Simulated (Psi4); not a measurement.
# C2HF3 (trifluoroethylene) at MP3/def2-SVPD

What is the vertical ionisation energy of C2HF3 (trifluoroethylene) at MP3/def2-SVPD? 

The calculation is run with Psi4 1.11.

1 further run of the same task is left out (set aside as unsound or not needed).

**Experimental background.**

A reference work gives 0 K onsets for three dissociative photoionization channels of the gas. Formation of CHF₂⁺ + CF begins at 13.856 ± 0.007 eV, of CF⁺ + CHF₂ at 14.16 ± 0.03 eV, and of CHF⁺ + CF₂ at 14.54 ± 0.02 eV [1]. The first two channels give the same pair of fragments, which requires an atom to migrate between the carbons before the C–C bond breaks, and differ only in which fragment carries the charge, so their separation of 0.30 eV is the amount by which the ionisation energy of CF exceeds that of CHF₂. All three onsets include zero-point energy. The fragments hold less of it than the parent molecule, which places the onsets below purely electronic reaction energies by roughly 0.1–0.3 eV, more than the quoted uncertainties.

The gas-phase enthalpy of formation derived from photoionization onsets is −494.6 ± 4.8 kJ/mol at 0 K and −499.9 ± 4.8 kJ/mol at 298 K [1]. These are one determination expressed at two temperatures, not two independent results.

Reference works also give a first ionisation potential of 10.14 eV [2] and a proton affinity of 699.4 kJ/mol [3], the latter being the enthalpy released when the molecule takes up a proton.

For the magnitude of the electric dipole moment, two reference works give 1.32 D [4] and 1.40 D [5], a difference of 0.08 D, or about 6%. The higher value carries a lower accuracy grade in its source.

Sources

[1] a printed reference work, on dissociative photoionization thermochemistry of fluorinated ethenes
[2] a printed reference work, on ionization potentials of molecular species
[3] a printed reference work, on gas-phase proton affinities of small molecules
[4] a printed reference work, on electric dipole moments of small molecules
[5] a printed reference work, on selected electric dipole moments of small molecules

This is context; the session makes no direct comparison.

## (1) The structure to begin with

C2HF3: 6 atoms, total charge 0, spin state singlet. SMILES: `FC=C(F)F`. The shape is that of a PBE0-D4/def2-TZVP optimisation.

Bond lengths: F1–C2 1.332 Å, C2–C3 1.320 Å, C3–F4 1.308 Å, C3–F5 1.312 Å, C2–H6 1.080 Å. Angles: F1–C2–C3 120.8°, C2–C3–F4 125.2°, C2–C3–F5 122.9°, F4–C3–F5 111.9°, F1–C2–H6 116.4°, C3–C2–H6 122.8°.

## (2) A single-point energy at MP3/def2-SVPD

c2hf3.dat reads:

```
memory 1600 mb

molecule m {
  F     -0.886000    -0.775600     1.311900
  C     -0.353300     0.181600     0.553600
  C      0.342700    -0.121300    -0.526600
  F      0.577800    -1.334100    -0.955300
  F      0.885500     0.787000    -1.303100
  H     -0.524600     1.198400     0.873400
  units angstrom
  symmetry c1
}

set globals {
  basis           def2-SVPD
  puream          true
  e_convergence   1e-09
  d_convergence   1e-08
  scf_type        pk
  num_frozen_docc 5
  mp_type         conv
}

result, w = energy("mp3", return_wfn=True)
```

The run is started by

```console
psi4 c2hf3.dat c2hf3.out -n 1
```

c2hf3.out, shortened:

```text
[...]
  Running in c1 symmetry.
[...]
  Nuclear repulsion =  173.973934715587177
[...]
  Multiplicity = 1
[...]
  Nalpha       = 20
  Nbeta        = 20
[...]
    Number of basis functions: 117
[...]
   @RHF iter   1:  -374.22817130573668   -4.44300e-01   3.49861e-03 ADIIS/DIIS
[...]
   @RHF iter  12:  -374.29879301445789   -6.25278e-12   4.50716e-09 DIIS
[...]
    Orbital Energies [Eh]
    ---------------------
    Doubly Occupied:
       1A    -26.365196     2A    -26.364530     3A    -26.335452
       4A    -11.447455     5A    -11.353441     6A     -1.704297
       7A     -1.639203     8A     -1.629481     9A     -1.078869
      10A     -0.904553    11A     -0.833522    12A     -0.819895
      13A     -0.789486    14A     -0.743163    15A     -0.718058
      16A     -0.710769    17A     -0.706435    18A     -0.685386
      19A     -0.613360    20A     -0.401861
[...]
  @RHF Final Energy:  -374.29879301445789
   => Energetics <=
    Nuclear Repulsion Energy =            173.9739347155871769
    One-Electron Energy =                -864.8566312873444986
    Two-Electron Energy =                 316.5839035572994931
    Total Energy =                       -374.2987930144578854
[...]
 Multipole Moments:
 ------------------------------------------------------------------------------------
     Multipole            Electronic (a.u.)      Nuclear  (a.u.)        Total (a.u.)
 ------------------------------------------------------------------------------------
 L = 1.  Multiply by 2.5417464519 to convert [e a0] to [Debye]
 Dipole X            :          0.7342279           -0.7984015           -0.0641736
 Dipole Y            :         -1.2623517            1.8358430            0.5734913
 Dipole Z            :         -1.1935809            1.3244476            0.1308667
 Magnitude           :                                                    0.5917235
[...]
	SCS-MP2 Total Energy (a.u.)        :  -375.10817797205686
	SOS-MP2 Total Energy (a.u.)        :  -375.09313734287906
[...]
	SOS-PI-MP2 Total Energy (a.u.)     :  -375.15424075275763
[...]
	MP2 Total Energy (a.u.)            :  -375.13825923041230
[...]
	SCS-MP3 Total Energy (a.u.)        :  -375.11007140238280
[...]
	MP3 Total Energy (a.u.)            :  -375.14583295171593
[...]
```

Wall time 40 s (1 thread of Intel Xeon Platinum 8488C (Sapphire Rapids), shared host); peak memory 1.5 GiB.

## (3) The doublet cation

calc.inp reads:

```
memory 1600 MB

molecule system {
  1 2
  F     -0.886000    -0.775600     1.311900
  C     -0.353300     0.181600     0.553600
  C      0.342700    -0.121300    -0.526600
  F      0.577800    -1.334100    -0.955300
  F      0.885500     0.787000    -1.303100
  H     -0.524600     1.198400     0.873400
  symmetry c1
}

set {
  basis def2-SVPD
  reference uhf
  puream true
  e_convergence 1e-09
  d_convergence 1e-08
  scf_type pk
  num_frozen_docc 5
  maxiter 200
  mp_type conv
}

E, wfn = energy("mp3", return_wfn=True)
```

The run is started by

```console
psi4 calc.inp calc.out -n 1
```

calc.out, shortened:

```text
[...]
  Running in c1 symmetry.
[...]
  Nuclear repulsion =  173.973934715587177
[...]
  Multiplicity = 2
[...]
  Nalpha       = 20
  Nbeta        = 19
[...]
    Number of basis functions: 117
[...]
   @UHF iter   1:  -373.81331675490156   -2.94450e-02   4.43222e-03 DIIS/ADIIS
[...]
   @UHF iter  16:  -373.94167853119473   -8.69704e-12   9.37649e-09 DIIS
[...]
   @S^2 Observed:                7.556275220E-01
[...]
  @UHF Final Energy:  -373.94167853119473
   => Energetics <=
    Nuclear Repulsion Energy =            173.9739347155871769
    One-Electron Energy =                -853.0151356803739873
    Two-Electron Energy =                 305.0995224335921421
    Total Energy =                       -373.9416785311947251
  UHF NO Occupations:
  HONO-2 :   18  A 1.9994176
  HONO-1 :   19  A 1.9989106
[...]
 Multipole Moments:
 ------------------------------------------------------------------------------------
     Multipole            Electronic (a.u.)      Nuclear  (a.u.)        Total (a.u.)
 ------------------------------------------------------------------------------------
 L = 1.  Multiply by 2.5417464519 to convert [e a0] to [Debye]
 Dipole X            :          0.5003060           -0.7984015           -0.2980955
 Dipole Y            :         -0.7672827            1.8358430            1.0685603
 Dipole Z            :         -0.8079223            1.3244476            0.5165253
 Magnitude           :                                                    1.2237158
[...]
	SCS-MP2 Total Energy (a.u.)        :  -374.72073741897970
	SOS-MP2 Total Energy (a.u.)        :  -374.70500360849275
[...]
	SOS-PI-MP2 Total Energy (a.u.)     :  -374.76372092213109
[...]
	MP2 Total Energy (a.u.)            :  -374.75220503995354
[...]
	SCS-MP3 Total Energy (a.u.)        :  -374.72148512513468
[...]
	MP3 Total Energy (a.u.)            :  -374.75519586457358
[...]
```

Wall time 98 s (1 thread of Intel Xeon Platinum 8488C (Sapphire Rapids), shared host); peak memory 1.6 GiB.

## (4) Summary of results

Level: MP3/def2-SVPD, 5 core orbitals frozen.

| quantity | value |
| --- | --- |
| singlet C2HF3: total energy | -375.14583 Eh |
| singlet C2HF3: HOMO energy (Hartree–Fock orbitals) | -10.94 eV |
| singlet C2HF3: LUMO energy (Hartree–Fock orbitals) | 2.41 eV |
| singlet C2HF3: HOMO–LUMO gap (Hartree–Fock orbitals) | 13.35 eV |
| singlet C2HF3: correlation energy (5 core orbitals frozen) | -847.0 mEh |
| doublet cation: total energy | -374.75520 Eh |
| doublet cation: HOMO energy (Hartree–Fock orbitals) (highest over α and β) | -20.78 eV |
| doublet cation: LUMO energy (Hartree–Fock orbitals) (lowest over α and β) | -8.56 eV |
| doublet cation: correlation energy (5 core orbitals frozen) | -813.5 mEh |
| doublet cation: ⟨S²⟩ of the reference determinant | 0.756 |
| vertical ionisation energy (to the doublet cation) | 10.630 eV |

Removing an electron at fixed nuclei costs 10.63 eV (245 kcal/mol).
